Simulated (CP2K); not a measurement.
# Pade/SZV-MOLOPT-SR-GTH (core potential) run of BCl3 (boron trichloride)

Aim: the vertical ionisation energy of BCl3 (boron trichloride) at Pade/SZV-MOLOPT-SR-GTH (core potential), from 2 runs. 

The results are computed with CP2K 2026.2.

2 further runs of the same task are left out: 1 that didn't finish, 1 set aside as unsound or not needed.

**What is known from experiment.**

Boron trichloride is a planar, trigonal molecule (D₃h) in which three equal B–Cl σ bonds are supplemented by π donation from chlorine into the otherwise empty boron p orbital.

The bond length from gas electron diffraction is 1.742 Å [6]. An older compiled value, 1.72 ± 0.01 Å [5], is short against the modern distance of about 1.74 Å, and the diffraction value is to be preferred. Being averaged over vibration, the latter exceeds the equilibrium distance by some thousandths of an ångström, which matters at the precision quoted.

The π system and the chlorine lone pairs appear in compiled ultraviolet photoelectron data for the gas. The first ionisation, from the in-plane lone-pair orbital 1a₂′, has an adiabatic energy of 11.64 ± 0.02 eV and a vertical energy of 11.73 ± 0.01 eV [4]. For the band assigned to 1e″, the out-of-plane lone pairs, the corresponding energies are 12.19 ± 0.04 and 12.39 ± 0.02 eV [4]; this assignment is disputed, and another study gives the band to the in-plane orbital 3e′. The π-bonding orbital 1a₂″ follows at 14.22 ± 0.02 eV adiabatic and 14.42 ± 0.01 eV vertical [4]. The vertical energies are the ones to set beside a calculation that keeps the cation at the neutral geometry; the adiabatic ones call for a relaxed cation.

The strength of the bonds is reflected in the enthalpy of formation of the gas from the elements, compiled as −96.5 kcal/mol at 298 K [1, 2]. The value of −403.76 kJ/mol in another reference work [3] is the same figure in other units, so the three entries are best counted as one.

Sources

[1] a printed reference work, on thermochemical data for barium, beryllium, bismuth, boron compounds
[2] a printed reference work, on standard thermodynamic properties of inorganic and organic compounds
[3] a printed reference work, on standard thermodynamic data of inorganic and organic substances
[4] a printed reference work, on ultraviolet photoelectron ionization energies of small molecules
[5] a printed reference work, on bond lengths and angles of inorganic molecules
[6] a printed reference work, on gas-phase structures of small inorganic molecules

The runs below aren't set against these values.

### 1 The structure to begin with

BCl3 has 4 atoms, charge 0, and is taken as a singlet. As SMILES, `ClB(Cl)Cl`. Geometry: relaxed at PBE0-D4/def2-TZVP.

Bond lengths: Cl1–B2 1.737 Å, B2–Cl3 1.737 Å, B2–Cl4 1.737 Å. Angles: Cl1–B2–Cl3 120.0°, Cl1–B2–Cl4 120.0°, Cl3–B2–Cl4 120.0°.

### 2 A single-point energy at Pade/SZV-MOLOPT-SR-GTH (core potential)

calc.inp reads:

```
&FORCE_EVAL
  METHOD QS
  &DFT
    BASIS_SET_FILE_NAME BASIS_MOLOPT
    POTENTIAL_FILE_NAME GTH_POTENTIALS
    &QS
      METHOD GPW
      EPS_DEFAULT 1.0E-10
    &END QS
    &MGRID
      CUTOFF 400
      REL_CUTOFF 50
      NGRIDS 4
    &END MGRID
    &POISSON
      PERIODIC NONE
      POISSON_SOLVER MULTIPOLE
    &END POISSON
    &SCF
      SCF_GUESS ATOMIC
      EPS_SCF 1.0E-06
      MAX_SCF 30
      &OT
        MINIMIZER DIIS
        PRECONDITIONER FULL_ALL
      &END OT
      &OUTER_SCF
        EPS_SCF 1.0E-06
        MAX_SCF 10
      &END OUTER_SCF
    &END SCF
    &XC
      &XC_FUNCTIONAL PADE
      &END XC_FUNCTIONAL
    &END XC
    &PRINT
      &MOMENTS
        PERIODIC F
        REFERENCE COM
        MAX_MOMENT 1
      &END MOMENTS
      &MO_CUBES
        NLUMO 5
        NHOMO -1
        WRITE_CUBE F
      &END MO_CUBES
      &HIRSHFELD OFF
      &END HIRSHFELD
    &END PRINT
  &END DFT
  &SUBSYS
    &CELL
      ABC 8.6 9.3 10
      PERIODIC NONE
    &END CELL
    &COORD
      Cl     3.913125     5.424665     6.476330
      B      4.171045     4.908225     4.837980
      Cl     5.113055     3.485165     4.513990
      Cl     3.486945     5.814835     3.523670
    &END COORD
    &KIND Cl
      BASIS_SET SZV-MOLOPT-SR-GTH-q7
      POTENTIAL GTH-PADE-q7
    &END KIND
    &KIND B
      BASIS_SET SZV-MOLOPT-SR-GTH-q3
      POTENTIAL GTH-PADE-q3
    &END KIND
  &END SUBSYS
&END FORCE_EVAL

&GLOBAL
  PROJECT calc
  RUN_TYPE ENERGY
  PRINT_LEVEL MEDIUM
&END GLOBAL
```

The run is started by

```bash
$ OMP_NUM_THREADS=1 cp2k.psmp calc.inp > calc.out
```

What it wrote, shortened:

```text
CP2K| version string:                                       CP2K version 2026.2
[...]
 GLOBAL| Method name                                                        CP2K
[...]
 GLOBAL| Run type                                                         ENERGY
[...]
 DFT| Spin restricted Kohn-Sham (RKS) calculation                            RKS
 DFT| Multiplicity                                                             1
[...]
 DFT| Charge                                                                   0
[...]
 FUNCTIONAL| PADE:
 QS| Method:                                                                 GPW
[...]
 QS| Density cutoff [a.u.]:                                                200.0
[...]
 QS| Relative density cutoff [a.u.]:                                        25.0
[...]
                             - Atoms:                                          4
[...]
                             - Spherical basis functions:                     16
[...]
 Number of electrons:                                                         24
[...]
     1 OT DIIS     0.15E+00    0.3     0.25231287       -47.1655094294 -4.72E+01
[...]
    19 OT DIIS     0.15E+00    0.3     0.00000094       -47.7412190693 -9.29E-12
  *** SCF run converged in    19 steps ***
[...]
  Overlap energy of the core charge distribution:               0.00000073481965
  Self energy of the core charge distribution:               -106.99214500326829
  Core Hamiltonian energy:                                     25.37840592992142
  Hartree energy:                                              43.50523103562939
  Exchange-correlation energy:                                 -9.63271176644455
  Total energy:                                               -47.74121906934238
[...]
                     Mulliken Population Analysis
 #  Atom  Element  Kind  Atomic population                           Net charge
       1     Cl       1          7.047354                             -0.047354
       2     B        2          2.857659                              0.142341
       3     Cl       1          7.047167                             -0.047167
       4     Cl       1          7.047820                             -0.047820
 # Total charge                             24.000000                  0.000000
[...]
  Dipole moment [Debye]
    X=  0.2475240E-02 Y= -0.3522239E-02 Z=  0.2667608E-02  Total=      0.0050645
[...]
 HOMO - LUMO gap [eV] :    5.011391
 ENERGY| Total FORCE_EVAL ( QS ) energy [hartree]            -47.741219069342378
[...]
```

It took 6.9 s on 1 thread of Arm Neoverse V1, shared host; peak memory 0.64 GiB.

### 3 The doublet cation, same level

molecule.xyz reads:

```xyz
4

Cl    -0.257920     0.516440     1.638340
B      0.000000     0.000000    -0.000010
Cl     0.942010    -1.423060    -0.324000
Cl    -0.684100     0.906610    -1.314320
```

run.inp reads:

```
&GLOBAL
  PROJECT_NAME run
  RUN_TYPE ENERGY
  PRINT_LEVEL MEDIUM
&END GLOBAL
&FORCE_EVAL
  METHOD Quickstep
  &DFT
    BASIS_SET_FILE_NAME BASIS_MOLOPT
    POTENTIAL_FILE_NAME GTH_POTENTIALS
    CHARGE 1
    MULTIPLICITY 2
    LSD T
    ! Quickstep
    &QS
      METHOD GPW
      EPS_DEFAULT 1.0E-10
    &END QS
    ! plane-wave cutoff in Ry
    &MGRID
      CUTOFF 400
      REL_CUTOFF 50
      NGRIDS 4
    &END MGRID
    &POISSON
      PERIODIC NONE
      POISSON_SOLVER MULTIPOLE
    &END POISSON
    &SCF
      SCF_GUESS ATOMIC
      EPS_SCF 1.0E-06
      MAX_SCF 30
      &OT
        MINIMIZER DIIS
        PRECONDITIONER FULL_ALL
      &END OT
      &OUTER_SCF
        EPS_SCF 1.0E-06
        MAX_SCF 10
      &END OUTER_SCF
    &END SCF
    &XC
      &XC_FUNCTIONAL PADE
      &END XC_FUNCTIONAL
    &END XC
    &PRINT
      &MOMENTS
        PERIODIC F
        REFERENCE COM
        MAX_MOMENT 1
      &END MOMENTS
      &MO_CUBES
        NLUMO 5
        NHOMO -1
        WRITE_CUBE F
      &END MO_CUBES
      &HIRSHFELD OFF
      &END HIRSHFELD
    &END PRINT
  &END DFT
  &SUBSYS
    &CELL
      ABC 8.6 9.3 10
      PERIODIC NONE
    &END CELL
    &TOPOLOGY
      COORD_FILE_NAME molecule.xyz
      COORD_FILE_FORMAT XYZ
      &CENTER_COORDINATES
      &END CENTER_COORDINATES
    &END TOPOLOGY
    &KIND Cl
      BASIS_SET SZV-MOLOPT-SR-GTH-q7
      POTENTIAL GTH-PADE-q7
    &END KIND
    &KIND B
      BASIS_SET SZV-MOLOPT-SR-GTH-q3
      POTENTIAL GTH-PADE-q3
    &END KIND
  &END SUBSYS
&END FORCE_EVAL
```

The run is started by

```bash
$ OMP_NUM_THREADS=1 cp2k.psmp -i run.inp -o run.out
```

What it wrote, shortened:

```text
CP2K| version string:                                       CP2K version 2026.2
[...]
 GLOBAL| Method name                                                        CP2K
[...]
 GLOBAL| Run type                                                         ENERGY
[...]
 DFT| Spin unrestricted (spin-polarized) Kohn-Sham calculation               UKS
 DFT| Multiplicity                                                             2
[...]
 DFT| Charge                                                                   1
[...]
 FUNCTIONAL| PADE:
 QS| Method:                                                                 GPW
[...]
 QS| Density cutoff [a.u.]:                                                200.0
[...]
 QS| Relative density cutoff [a.u.]:                                        25.0
[...]
                             - Atoms:                                          4
[...]
                             - Spherical basis functions:                     16
[...]
 Number of electrons:                                                         12
[...]
     1 OT DIIS     0.15E+00    0.5     0.13565038       -46.6205848317 -4.66E+01
[...]
    22 OT DIIS     0.15E+00    0.7     0.00000039       -47.3272965245 -5.77E-10
  *** SCF run converged in    22 steps ***
[...]
  Overlap energy of the core charge distribution:               0.00000073481965
  Self energy of the core charge distribution:               -106.99214500326829
  Core Hamiltonian energy:                                     24.19045479632217
  Hartree energy:                                              44.59553758281326
  Exchange-correlation energy:                                 -9.12114463521098
  Total energy:                                               -47.32729652452419
[...]
                     Mulliken Population Analysis
 #  Atom  Element  Kind  Atomic population (alpha,beta) Net charge  Spin moment
       1     Cl       1         3.543505     3.194678     0.261816     0.348827
       2     B        2         1.369000     1.416757     0.214243    -0.047756
       3     Cl       1         3.544070     3.193375     0.262555     0.350694
       4     Cl       1         3.543425     3.195190     0.261386     0.348235
 # Total charge and spin       12.000000    11.000000     1.000000     1.000000
[...]
 HOMO - LUMO gap [eV] :    0.600864
 ENERGY| Total FORCE_EVAL ( QS ) energy [hartree]            -47.327296524524193
[...]
```

It took 37 s on 1 thread of Arm Neoverse V1, shared host; peak memory 0.7 GiB.

### 4 What came out

At Pade/SZV-MOLOPT-SR-GTH (core potential):

| quantity | value |
| --- | --- |
| singlet BCl3: total energy | -47.74122 Eh |
| singlet BCl3: dipole moment | 0.01 D |
| singlet BCl3: HOMO energy | -7.52 eV |
| singlet BCl3: LUMO energy | -2.51 eV |
| singlet BCl3: HOMO–LUMO gap | 5.01 eV |
| doublet cation: total energy | -47.32730 Eh |
| doublet cation: HOMO energy (highest over α and β) | -15.59 eV |
| doublet cation: LUMO energy (lowest over α and β) | -15.00 eV |
| doublet cation: ⟨S²⟩ | 0.751 |
| vertical ionisation energy (to the doublet cation) | 11.263 eV |

In words: The vertical ionisation energy comes to 11.26 eV (260 kcal/mol). The negative HOMO energy of the first species, 7.52 eV, lies 3.75 eV below that difference. In a minimal basis such a difference can be off by several eV, whatever the method.
